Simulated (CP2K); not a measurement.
# AsH3 (arsine) at GFN1-xTB

Aim: the vertical ionisation energy of AsH3 (arsine) at GFN1-xTB, from 2 runs. 

Program for the calculation: CP2K 2026.2.

8 further runs of the same task are left out: 5 that didn't finish, 3 set aside as unsound or not needed.

**Experimental background.**

The values below, all compiled in reference works, refer to gaseous AsH₃ unless AsD₃ is named. The equilibrium As–H distance from microwave and infrared spectroscopy is 1.511 Å, with an equilibrium H–As–H angle of 92.1° [7]; this geometry is the direct counterpart of an optimised structure. Other compiled distances are 152 pm [6] and 1.5192 ± 0.002 Å, the latter being the lower end of a reported range [5]. Other values for the angle are 91.8° [8] and 91.6° [9]. A rotational constant of 3.723 cm⁻¹ is also listed [15], but it is an old value and lies below the usual B₀, near 3.75 cm⁻¹. The dipole moment is given as 0.22 D [13], which agrees with the usual value, and as 0.20 D [14], which is slightly low. The ⁷⁵As quadrupole coupling constant e²Qq is −160.1 ± 0.4 MHz in AsH₃ and −165.9 ± 0.4 MHz in AsD₃ [13]. Both are old values, and later work on AsH₃ gives a magnitude larger by roughly 2 to 3 MHz, well outside the quoted uncertainty.

The fundamentals of AsH₃ are listed as ν₁ = 2116, ν₂ = 905, ν₃ = 2123 and ν₄ = 1003 cm⁻¹ [13]. A second set, from infrared and Raman spectra of the gas, has ν₁ = 2122, ν₂ = 906 and ν₄ = 1005 cm⁻¹ [12]. For ν₁ the lower value is the closer to modern work, while both values of ν₄ are a few cm⁻¹ too high. For AsD₃ the fundamentals are ν₁ = 1523, ν₂ = 660, ν₃ = 1529 and ν₄ = 714 cm⁻¹ [13]. Anharmonicity matters most for the stretches: harmonic frequencies should lie above the observed ones by roughly 90 cm⁻¹ in AsH₃ and by about half as much in AsD₃. Ultraviolet photoelectron spectroscopy gives two sets of energies for ionisation from the 2a₁ orbital, which leaves the ion in its ²A₁ state. The adiabatic values are 9.89 ± 0.01 and 10.06 ± 0.03 eV, and the vertical ones 10.51 ± 0.01 and 10.58 ± 0.02 eV [11]. The adiabatic pair thus differs by 0.17 eV, far more than the stated uncertainties. For the ²E ion state the adiabatic and vertical energies are 11.9 ± 0.1 and 12.9 ± 0.1 eV [11]. The ultraviolet absorption of the neutral molecule has a maximum at 183 nm [10]. The enthalpy of formation from the elements at 298 K is 15.88 kcal/mol [1], also given as 15.9 kcal/mol [2]; at 0 K it is 17.70 kcal/mol [3]. The standard molar entropy at 298.15 K is 222.78 J/(mol K) [4]. The dissociation energy of the H₂As–H bond is listed as 319.2 kJ/mol [10], which is best read as a bond enthalpy near room temperature. A static well depth would be higher by roughly 20 kJ/mol, mainly because zero-point energy is lost when the bond breaks.

Sources

[1] a printed reference work, on standard thermochemical properties of inorganic compounds
[2] a printed reference work, on standard thermodynamic properties of elements and inorganic compounds
[3] a printed reference work, on standard thermochemical data for arsenic and barium compounds
[4] a printed reference work, on thermodynamic functions of common elements and compounds
[5] a printed reference work, on bonding and structure of organoarsenic and organoantimony compounds
[6] a printed reference work, on bonding and hybridisation in main-group hydrides
[7] a printed reference work, on gas-phase structures of small inorganic molecules
[8] a printed reference work, on bond lengths and angles of gas-phase molecules
[9] a printed reference work, on XH stretching frequencies of simple hydrides
[10] a printed reference work, on structure and properties of AH3 type molecules
[11] a printed reference work, on ultraviolet photoelectron ionization energies of small molecules
[12] a printed reference work, on spectroscopy and analysis of organoarsenic and related compounds
[13] a printed reference work, on properties of arsenic, antimony and bismuth trihydrides
[14] a printed reference work, on dipole moments and liquid properties of inorganic substances
[15] a printed reference work, on rotational constants and geometries of four-atomic molecules

This is context; the session makes no direct comparison.

## 1. The system as given

AsH3: 4 atoms, total charge 0, spin state singlet. As SMILES, `[AsH3]`. The coordinates come from a PBE0-D4/def2-TZVP relaxation.

Bond lengths: As1–H2 1.522 Å, As1–H3 1.522 Å, As1–H4 1.522 Å. Angles: H2–As1–H3 92.0°, H2–As1–H4 92.0°, H3–As1–H4 92.0°.

## 2. A single-point energy at GFN1-xTB

Input file molecule.inp:

```
&global
  project molecule
  run_type ENERGY
  print_level MEDIUM
&end global

&force_eval
  method QS
  &dft
    ! Quickstep
    &qs
      method XTB
      eps_default 1.0E-10
      &xtb
        gfn_type TBLITE
        &tblite
          method GFN1
        &end tblite
        check_atomic_charges F
      &end xtb
    &end qs
    &poisson
      periodic NONE
      poisson_solver ANALYTIC
    &end poisson
    ! self-consistent field
    &scf
      scf_guess ATOMIC
      eps_scf 1.0E-07
      max_scf 150
      added_mos 8
      &diagonalization
        algorithm STANDARD
      &end diagonalization
      &mixing
        method DIRECT_P_MIXING
        alpha 0.4
      &end mixing
    &end scf
    &print
      &moments
        periodic F
        reference COM
        max_moment 1
      &end moments
      &mo ON
        energies T
        occupation_numbers T
        ndigits 6
        &each
          qs_scf 0
        &end each
        add_last NUMERIC
      &end mo
      &hirshfeld OFF
      &end hirshfeld
    &end print
  &end dft
  &subsys
    &cell
      abc 14 13.3 13.8
      periodic NONE
    &end cell
    &coord
      As    -0.215800     0.487600    -0.346000
      H      0.349900     0.630300     1.059400
      H     -1.068000    -0.705500     0.061100
      H      0.933900    -0.412500    -0.774500
    &end coord
    &topology
      &center_coordinates
      &end center_coordinates
    &end topology
  &end subsys
&end force_eval
```

The run is started by

```
$ OMP_NUM_THREADS=1 cp2k.psmp -i molecule.inp > molecule.out 2>&1
```

The log of the run:

```text
CP2K| version string:                                       CP2K version 2026.2
[...]
 GLOBAL| Method name                                                        CP2K
[...]
 GLOBAL| Run type                                                         ENERGY
[...]
                             - Atoms:                                          4
[...]
                             - Spherical basis functions:                     15
[...]
 Number of electrons:                                                          8
[...]
  *** SCF run converged in    10 steps ***
[...]
  Fermi energy:                                                -0.22549823955349
[...]
 TB_DIPOLE| Moment [Debye]         -0.10419645       0.23533966      -0.16697764
 TB_DIPOLE| Derivative [a.u.]       0.00000000       0.00000000       0.00000000
[...]
 ENERGY| Total FORCE_EVAL ( QS ) energy [hartree]             -3.971348291728162
[...]
```

Run time: 0.2 s. Hardware: 1 thread of Arm Neoverse V2, shared host.

## 3. The doublet cation

Input file molecule.inp:

```
&GLOBAL
 PROJECT_NAME molecule
 RUN_TYPE ENERGY
 PRINT_LEVEL MEDIUM
&END

&FORCE_EVAL
 METHOD QUICKSTEP
 &DFT
  CHARGE 1
  MULTIPLICITY 2
  LSD T
  &QS
   METHOD XTB
   EPS_DEFAULT 1.0E-10
   &XTB
    GFN_TYPE TBLITE
    &TBLITE
     METHOD GFN1
    &END
    CHECK_ATOMIC_CHARGES F
   &END
  &END
  &POISSON
   PERIODIC NONE
   POISSON_SOLVER ANALYTIC
  &END
  &SCF
   SCF_GUESS ATOMIC
   EPS_SCF 1.0E-07
   MAX_SCF 150
   ADDED_MOS 8
   &DIAGONALIZATION
    ALGORITHM STANDARD
   &END
   &MIXING
    METHOD DIRECT_P_MIXING
    ALPHA 0.4
   &END
   &SMEAR ON
    METHOD FERMI_DIRAC
    ELECTRONIC_TEMPERATURE [K] 300
    FIXED_MAGNETIC_MOMENT 1.0
   &END
  &END
  # extra output
  &PRINT
   &MOMENTS
    PERIODIC F
    REFERENCE COM
    MAX_MOMENT 1
   &END
   &MO ON
    ENERGIES T
    OCCUPATION_NUMBERS T
    NDIGITS 6
    &EACH
     QS_SCF 0
    &END
    ADD_LAST NUMERIC
   &END
   &HIRSHFELD OFF
   &END
  &END
 &END
 &SUBSYS
  # vacuum box
  &CELL
   ABC 14 13.3 13.8
   PERIODIC NONE
  &END
  &COORD
   As    -0.215800     0.487600    -0.346000
   H      0.349900     0.630300     1.059400
   H     -1.068000    -0.705500     0.061100
   H      0.933900    -0.412500    -0.774500
  &END
  &TOPOLOGY
   &CENTER_COORDINATES
   &END
  &END
 &END
&END
```

The run is started by

```
$ OMP_NUM_THREADS=1 cp2k.psmp -i molecule.inp -o molecule.out
```

The log of the run:

```text
CP2K| version string:                                       CP2K version 2026.2
[...]
 GLOBAL| Method name                                                        CP2K
[...]
 GLOBAL| Run type                                                         ENERGY
[...]
                             - Atoms:                                          4
[...]
                             - Spherical basis functions:                     15
[...]
 Number of electrons:                                                          4
[...]
  *** SCF run converged in    11 steps ***
[...]
  Fermi energy:                                                -0.68767240769934
[...]
 TB_DIPOLE| Moment [Debye]          0.99172201      -2.24084204       1.58995774
 TB_DIPOLE| Derivative [a.u.]       0.00000000       0.00000000       0.00000000
[...]
 ENERGY| Total FORCE_EVAL ( QS ) energy [hartree]             -3.377617814530934
[...]
```

Wall time 0.22 s (1 thread of Arm Neoverse V2, shared host).

## 4. What came out

At GFN1-xTB:

| quantity | value |
| --- | --- |
| singlet AsH3: total energy | -3.97135 Eh |
| singlet AsH3: dipole moment (from atomic charges alone) | 0.31 D |
| singlet AsH3: HOMO energy | -11.50 eV |
| singlet AsH3: LUMO energy | -5.20 eV |
| singlet AsH3: HOMO–LUMO gap | 6.30 eV |
| singlet AsH3: dispersion energy | -1.38 kJ/mol |
| doublet cation: total energy | -3.37762 Eh |
| doublet cation: HOMO energy (highest over α and β) | -21.34 eV |
| doublet cation: LUMO energy (lowest over α and β) | -20.84 eV |
| doublet cation: dispersion energy | -1.38 kJ/mol |
| vertical ionisation energy (to the doublet cation) | 16.156 eV |

What this shows: The vertical ionisation energy comes to 16.16 eV (373 kcal/mol). xTB total energies overstate such differences by several eV unless an empirical shift is taken off; none is applied here. The dipole (singlet AsH3) comes from point charges on the atoms alone, without atomic dipoles, so it is partial.
